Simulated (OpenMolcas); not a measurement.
**PH (SMILES [PH]): a chain of runs**

We compute a single-point energy (UHF/6-31G*), then a single-point energy (CASSCF(4,4)/6-31G*), then a single-point energy (CASPT2(4,4)/6-31G*), then a single-point energy (SC-NEVPT2(4,4)/6-31G*), then the energy (MRCI(4,4)/6-31G*) of PH. 

Program for the calculation: OpenMolcas 26.06.

3 further runs of the same task are left out: 3 set aside as unsound or not needed.

**Experimental background.**

The values here are for the free PH radical in the gas phase and its deuterated form PD, all taken from reference works. For the X ³Σ⁻ ground state, an equilibrium P–H bond length of 1.422 Å is tabulated [2]. Rotational analysis of the emission bands of ³¹P²H gives r₀ = 1.429 Å in the same state and 1.461 Å in the excited A ³Π state [3], so the bond lengthens by 0.032 Å on excitation. The r₀ values are effective lengths for the lowest vibrational level and include zero-point motion, which makes them longer than the equilibrium length by roughly 0.01 Å.

The rotational constants B₀, from the electronic emission spectrum, are 8.412 cm⁻¹ (X ³Σ⁻) and 8.025 cm⁻¹ (A ³Π) for ³¹P¹H, and 4.363 and 4.175 cm⁻¹ for the same two states of ³¹P²H [3]. Deuteration nearly halves B₀ because it almost doubles the reduced mass, while the drop from X to A in both isotopologues reflects the longer bond of the excited state. These constants also refer to the lowest vibrational level, and so lie slightly below the equilibrium constants.

The harmonic frequency ωₑ of the ground state is tabulated as 2380 cm⁻¹ [2], but this is an old value, and later measurements give about 2365 cm⁻¹. The electron affinity of the neutral radical is 1.03 eV [1].

Sources

[1] a printed reference work, on molecular dipole moments, polarizabilities and electron affinities
[2] a printed reference work, on ab initio calculations of small molecule properties
[3] a printed reference work, on spectroscopic constants of diatomic molecules

This is context; the session makes no direct comparison.

### Step 1. Starting point

PH has 2 atoms, charge 0, and is taken as a triplet. As SMILES, `[PH]`. The P1–H2 distance was set to 2.857 Å, away from the relaxed value.

### Step 2. The energy at UHF/6-31G(d) (spherical functions) (run 1)

File step1.input:

```
&GATEWAY
BasLib=$CurrDir
BasisSet
P.6-31Gs....
P1 0.000000 0.000000 -1.442920 angstrom
End of Basis
BasisSet
H.6-31Gs....
H2 0.000000 0.000000 1.413680 angstrom
End of Basis
&SEWARD
&SCF
UHF
Spin=3
Scramble=0.25
PrOrbitals=1 1
```

The basis set 6-31G* is read from a file made from the Basis Set Exchange's data (not shown).

The run is started by

```sh
$ export MOLCAS_MEM=1860
$ pymolcas step1.input > step1.log
```

Output:

```text
--- Start Module: gateway ---
[...]
--- Stop Module: gateway /rc=_RC_ALL_IS_WELL_ ---
--- Start Module: seward ---
[...]
      Basis functions           20
--- Stop Module: seward /rc=_RC_ALL_IS_WELL_ ---
--- Start Module: scf ---
[...]
       Convergence after  24 Iterations
[...]
::    Total SCF energy                               -341.1555968888
[...]
      Total spin, S                                     1.2866625541
[...]
      Total electronic charge=   16.000000
      Total            charge=   -0.000000
[...]
      Dipole Moment (debye):
      Origin of the operator (angstrom)=    0.0000    0.0000   -1.3529
                   X= -3.1697E-07               Y=  3.6151E-07               Z= -1.1969E-01           Total=  1.1969E-01
      Quadrupole Moment (debye*angstrom):
[...]
--- Stop Module: scf /rc=_RC_ALL_IS_WELL_ ---
[...]
```

Wall time 1.8 s (1 thread of Arm Neoverse V2, shared host); peak memory 0.37 GiB.

### Step 3. A single-point energy at CASSCF(4,4)/6-31G(d) (spherical functions) (run 2)

File step2.input:

```
* HP CASSCF
&GATEWAY
BasLib=$CurrDir
BasisSet
P.6-31Gs....
P1 0.000000 0.000000 -1.442920 angstrom
End of Basis
BasisSet
H.6-31Gs....
H2 0.000000 0.000000 1.413680 angstrom
End of Basis
&SEWARD
&RASSCF
FileOrb=$CurrDir/step1.UnaOrb
Spin=3
Nactel=4 0 0
Inactive=6
Ras2=4
OrbListing=Nothing
```

The basis set 6-31G* is read from a file made from the Basis Set Exchange's data (not shown).

The run is started by

```sh
$ export MOLCAS_MEM=1860
$ pymolcas step2.input > step2.log
```

Output:

```text
--- Start Module: gateway ---
[...]
--- Stop Module: gateway /rc=_RC_ALL_IS_WELL_ ---
--- Start Module: seward ---
[...]
      Basis functions           20
--- Stop Module: seward /rc=_RC_ALL_IS_WELL_ ---
--- Start Module: rasscf ---
[...]
      Number of active orbitals                  4
[...]
      Spin quantum number                      1.0
[...]
      Active orbitals                            4
[...]
      Number of CSFs                            15
[...]
      Number of root(s) required                 1
[...]
      Convergence after 10 iterations
[...]
      printout of CI-coefficients larger than  0.05 for root  1
      energy=    -341.192037
      conf/sym  1111     Coeff  Weight
             1  2uu0  -0.75469 0.56956
             6  uduu  -0.33119 0.10969
             9  uudu   0.19121 0.03656
            10  uuud   0.27042 0.07312
            15  0uu2   0.45942 0.21107
      Natural orbitals and occupation numbers for root  1
      sym 1:   1.358488   1.000000   1.000000   0.641512
      ************************************************************************************************************************
      *                                                    Final results                                                     *
[...]
::    RASSCF root number  1 Total energy:   -341.19203724
[...]
      Total electronic charge=   16.000000
      Total            charge=   -0.000000
[...]
      Dipole Moment (debye):
      Origin of the operator (angstrom)=    0.0000    0.0000   -1.3529
                   X=  3.8356E-10               Y=  2.2656E-09               Z= -7.2845E-02           Total=  7.2845E-02
      Quadrupole Moment (debye*angstrom):
[...]
--- Stop Module: rasscf /rc=_RC_ALL_IS_WELL_ ---
[...]
```

It took 1.6 s on 1 thread of Arm Neoverse V2, shared host; peak memory 0.37 GiB.

### Step 4. The energy at CASPT2(4,4)/6-31G(d) (spherical functions) (run 3)

File step3.inp:

```
* HP CASPT2
&gateway
baslib = $CurrDir
basisset
P.6-31Gs....
P1 0.000000 0.000000 -1.442920 angstrom
End of Basis
basisset
H.6-31Gs....
H2 0.000000 0.000000 1.413680 angstrom
End of Basis
&seward
&rasscf
fileorb = $CurrDir/step2.RasOrb
spin = 3
nactel = 4 0 0
inactive = 6
ras2 = 4
orblisting = Nothing
&caspt2
imaginary = 0.1
frozen = 5
```

The basis set 6-31G* is read from a file made from the Basis Set Exchange's data (not shown).

The run is started by

```sh
$ export MOLCAS_MEM=1860
$ pymolcas step3.inp > step3.log
```

Output:

```text
--- Start Module: gateway ---
[...]
--- Stop Module: gateway /rc=_RC_ALL_IS_WELL_ ---
[...]
      Basis functions           20
[...]
--- Start Module: rasscf ---
[...]
      Number of active orbitals                  4
[...]
      Spin quantum number                      1.0
[...]
      Active orbitals                            4
[...]
      Number of CSFs                            15
[...]
      Number of root(s) required                 1
[...]
      Convergence after  4 iterations
[...]
      printout of CI-coefficients larger than  0.05 for root  1
      energy=    -341.192037
      conf/sym  1111     Coeff  Weight
             1  2uu0  -0.75469 0.56956
             6  uduu  -0.33119 0.10969
             9  uudu   0.19121 0.03656
            10  uuud   0.27042 0.07312
            15  0uu2   0.45942 0.21107
      Natural orbitals and occupation numbers for root  1
      sym 1:   1.358489   1.000000   1.000000   0.641511
      ************************************************************************************************************************
      *                                                    Final results                                                     *
[...]
::    RASSCF root number  1 Total energy:   -341.19203724
[...]
      Total electronic charge=   16.000000
      Total            charge=   -0.000000
[...]
      Dipole Moment (debye):
      Origin of the operator (angstrom)=    0.0000    0.0000   -1.3529
                   X=  2.2306E-10               Y=  7.7371E-10               Z= -7.2845E-02           Total=  7.2845E-02
      Quadrupole Moment (debye*angstrom):
[...]
--- Stop Module: rasscf /rc=_RC_ALL_IS_WELL_ ---
[...]
      E2 (Variational):          -0.0573606605
      Total energy:            -341.2493979018
[...]
      Reference weight:           0.97261
[...]
::    CASPT2 Root  1     Total energy:   -341.24939790
[...]
```

It took 1.6 s on 1 thread of Arm Neoverse V2, shared host; peak memory 0.37 GiB.

### Step 5. A single-point energy at SC-NEVPT2(4,4)/6-31G(d) (spherical functions) (run 4)

File step4.input:

```
&GATEWAY
  BasLib=$CurrDir
  BasisSet
  P.6-31Gs....
  P1 0.000000 0.000000 -1.442920 angstrom
  End of Basis
  BasisSet
  H.6-31Gs....
  H2 0.000000 0.000000 1.413680 angstrom
  End of Basis

&SEWARD

&RASSCF
  FileOrb=$CurrDir/step2.RasOrb
  Spin=3
  Nactel=4 0 0
  Inactive=6
  Ras2=4
  OrbListing=Nothing

&CASPT2
  SC-NEVPT2
  Frozen=5
```

The basis set 6-31G* is read from a file made from the Basis Set Exchange's data (not shown).

The run is started by

```sh
$ export MOLCAS_MEM=1860
$ pymolcas step4.input > step4.log
```

Output:

```text
--- Start Module: gateway ---
[...]
--- Stop Module: gateway /rc=_RC_ALL_IS_WELL_ ---
[...]
      Basis functions           20
[...]
--- Start Module: rasscf ---
[...]
      Number of active orbitals                  4
[...]
      Spin quantum number                      1.0
[...]
      Active orbitals                            4
[...]
      Number of CSFs                            15
[...]
      Number of root(s) required                 1
[...]
      Convergence after  4 iterations
[...]
      printout of CI-coefficients larger than  0.05 for root  1
      energy=    -341.192037
      conf/sym  1111     Coeff  Weight
             1  2uu0  -0.75469 0.56956
             6  uduu  -0.33119 0.10969
             9  uudu   0.19121 0.03656
            10  uuud   0.27042 0.07312
            15  0uu2   0.45942 0.21107
      Natural orbitals and occupation numbers for root  1
      sym 1:   1.358489   1.000000   1.000000   0.641511
      ************************************************************************************************************************
      *                                                    Final results                                                     *
[...]
::    RASSCF root number  1 Total energy:   -341.19203724
[...]
      Total electronic charge=   16.000000
      Total            charge=   -0.000000
[...]
      Dipole Moment (debye):
      Origin of the operator (angstrom)=    0.0000    0.0000   -1.3529
                   X=  2.2306E-10               Y=  7.7371E-10               Z= -7.2845E-02           Total=  7.2845E-02
      Quadrupole Moment (debye*angstrom):
[...]
      E2 (Variational):          -0.0579358955
[...]
      E2 (Variational):          -0.0579239360
      Total energy:            -341.2499611772
[...]
      Reference weight:           0.97172
[...]
::    SC-NEVPT2 Root  1     Total energy:   -341.24996118
[...]
```

It took 1.6 s on 1 thread of Arm Neoverse V2, shared host; peak memory 0.37 GiB.

### Step 6. A single-point energy at MRCI(4,4)/6-31G(d) (spherical functions) (run 5)

File step5.inp:

```
* HP MRCI
>>> EXPORT MOLCAS_PRINT=2

&gateway
 baslib
 $CurrDir
 basisset
 P.6-31Gs....
 P1 0.000000 0.000000 -1.442920 angstrom
 End of Basis
 basisset
 H.6-31Gs....
 H2 0.000000 0.000000 1.413680 angstrom
 End of Basis

&seward

&rasscf
 fileorb
 $CurrDir/step2.RasOrb
 spin
 3
 nactel
 4 0 0
 inactive
 6
 ras2
 4
 orblisting
 Nothing

&motra
 lumorb
 frozen
 5

&guga
 electrons
 6
 spin
 3
 inactive
 1
 active
 4
 ciall
 1

&mrci
 sdci
```

The basis set 6-31G* is read from a file made from the Basis Set Exchange's data (not shown).

The run is started by

```sh
$ export MOLCAS_MEM=1860
$ pymolcas step5.inp > step5.log
```

Output:

```text
[...]
      Basis functions           20
[...]
      Number of active orbitals                  4
[...]
      Spin quantum number                      1.0
[...]
      Active orbitals                            4
[...]
      Number of CSFs                            15
[...]
      Number of root(s) required                 1
[...]
      Convergence after  4 iterations
[...]
      printout of CI-coefficients larger than  0.05 for root  1
      energy=    -341.192037
      conf/sym  1111     Coeff  Weight
             1  2uu0  -0.75469 0.56956
             6  uduu  -0.33119 0.10969
             9  uudu   0.19121 0.03656
            10  uuud   0.27042 0.07312
            15  0uu2   0.45942 0.21107
      Natural orbitals and occupation numbers for root  1
      sym 1:   1.358489   1.000000   1.000000   0.641511
      ************************************************************************************************************************
      *                                                    Final results                                                     *
[...]
::    RASSCF root number  1 Total energy:   -341.19203724
[...]
      Dipole Moment (debye):
      Origin of the operator (angstrom)=    0.0000    0.0000   -1.3529
                   X=  2.2306E-10               Y=  7.7371E-10               Z= -7.2845E-02           Total=  7.2845E-02
      Quadrupole Moment (debye*angstrom):
[...]
       (But an ACPF correction will be computed)
       USE THE DEFAULT ACPF G-VALUE GFAC=  0.33333333333333331
[...]
                      CI ENERGY:  -341.26434122
[...]
                ACPF CORRECTION:    -0.00217106
[...]
      Total electronic charge=   16.000000
      Total            charge=    0.000000
[...]
     ACPF CORRECTION:     -0.00217106
[...]
  CI State   1     Total energy:   -341.26434122     QDav:     -0.00330623     QACPF:     -0.00217106
[...]
```

Wall time 1.7 s (1 thread of Arm Neoverse V2, shared host); peak memory 0.37 GiB.

### Step 7. Outcome

| quantity | value |
| --- | --- |
| run 1, UHF/6-31G*: total energy | -341.15560 Eh |
| run 1, UHF/6-31G*: dipole moment | 0.12 D |
| run 1, UHF/6-31G*: HOMO energy (highest over α and β) | -9.69 eV |
| run 1, UHF/6-31G*: LUMO energy (lowest over α and β) | 0.80 eV |
| run 1, UHF/6-31G*: ⟨S²⟩ | 2.942 |
| run 2, CASSCF(4,4)/6-31G*: total energy | -341.19204 Eh |
| run 2, CASSCF(4,4)/6-31G*: dipole moment (CASSCF density) | 0.07 D |
| run 3, CASPT2(4,4)/6-31G*: total energy | -341.24940 Eh |
| run 3, CASPT2(4,4)/6-31G*: dipole moment (CASSCF density) | 0.07 D |
| run 4, SC-NEVPT2(4,4)/6-31G*: total energy | -341.24996 Eh |
| run 4, SC-NEVPT2(4,4)/6-31G*: dipole moment (CASSCF density) | 0.07 D |
| run 5, MRCI(4,4)/6-31G*: total energy | -341.26434 Eh |
| run 5, MRCI(4,4)/6-31G*: dipole moment (CASSCF density) | 0.07 D |

What this shows: ⟨S²⟩ (run 1, UHF/6-31G*) is 2.94 where a pure triplet has 2.00: the reference is spin-contaminated. The run (run 1, UHF/6-31G*) may have ended on a state above the lowest.
